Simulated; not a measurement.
# Relaxation of InP

Aim: in InP, a known structure type filled with other elements, at an estimated volume, relax cell and atoms, then read levels, charges and fields where it ends.

Program: an electronic-structure code. Level of theory: DFT, r2SCAN, no spin polarisation, plane waves, PAW. These are calculated values, not measurements.

## 1. Geometry

The structure is cubic, space group F-43m (No. 216). Conventional cell: a = 5.941 Å, b = 5.941 Å, c = 5.941 Å, α = 90.00°, β = 90.00°, γ = 90.00°. Around In (site symmetry -43m) lie 4 P at 2.57 Å. Around P (site symmetry -43m) lie 4 In at 2.57 Å.

Its coordinates follow in the input file.

It starts from an earlier solution of the starting cell (checkpoint.read).

## 2. Relaxing

Input file input.yaml:

```yaml
crystal:
  lattice:
    - [0.0, 2.970718, 2.970718]
    - [2.970718, 0.0, 2.970718]
    - [2.970718, 2.970718, 0.0]
  atoms:
    - { symbol: In, position: [0.0, 0.0, 0.0] }
    - { symbol: P, position: [0.25, 0.25, 0.25] }
  symmetry: { tolerance: 0.0003 }
kpoints:
  mp_grid: { grid: [8, 8, 8], shift: [0, 0, 0] }
magnetization:
  spin_polarized: false
scf:
  occupations: { method: fermi_dirac }
  lower_state_search: "off"
hamiltonian:
  pseudopotentials: { kind: paw }
  xc: r2scan
basis:
  ecutwfc: 500
  fft_grid_basis: typed
relax:
  max_steps: 60
  cell: { p_target: 0.0 }
  f_tol: 0.03
output:
  forces: true
  stress: true
  eigenvalues: true
  bader: true
  populations: true
  elf: true
  write_potential: true
  volumetric_format: npy
  dos:
    e_range: [-12, 8]
    de: 0.05
    projected: { site_lists: { In: [In], P: [P] } }
checkpoint:
  read: saved_state
```

Started as:

```console
$ dft run input.yaml --threads 2 --pin off --max-ram 2560MiB --backend cpu --events-out ev --progress --plain --runs-dir out
```

**Question.** What will these runs give? Wanted: moves; energy gained; largest move; cell; volume; pressure at the end; gap; Bader charges.

The runs gave:

| quantity | value |
| --- | --- |
| moves | 2 |
| energy gained | 1.7 meV/atom |
| largest move | 0.00 Å |
| space group (0.01 Å), before / after | F-43m / F-43m |
| cell | a = 4.177 Å, b = 4.177 Å, c = 4.177 Å, α = 60.00°, β = 60.00°, γ = 60.00° |
| volume | 25.77 Å³/atom (-1.7 %) |
| pressure at the end | -0.01 GPa |
| formation energy (elements from separate runs) | -0.38 eV/atom |
| gap (mesh) | 1.03 eV, direct |
| Bader charges | In +0.97, P -0.97 e |

The volume shrank by 1.7 %, and the atoms end where they began within the cell; the energy fell by 1.7 meV per atom. The run held to 24 symmetry operations, so a lower structure without them is not ruled out. There is a gap of 1.03 eV, direct at the points sampled. Gaps from semilocal functionals tend to lie below the measured ones. Against the elements' reference phases (In body-centred tetragonal, P black phosphorus; separate runs with the same functional) the formation energy is -0.38 eV per atom, so it holds against falling apart into elements. By Bader's partition In gives up most (+0.97 e) and P takes most (-0.97 e).

A measured lattice constant a of InP is 5.86875 Å (291.15 K; a printed reference work, data compilation); the calculated 5.907 Å misses it by +0.7 %. The calculation has no thermal expansion or zero-point motion, which count for tenths of a per cent.

**Sources of the measured values.**

From a printed reference work, data compilation, for a bulk crystal of InP at 291.15 K: lattice constant a 5.86875 Å.

Timing: the run behind this (2 atoms in its input) needed 20 s of wall time on 2 threads of Arm Neoverse V2, with a peak memory of 0.49 GiB. The host was shared, and the program was a development build.
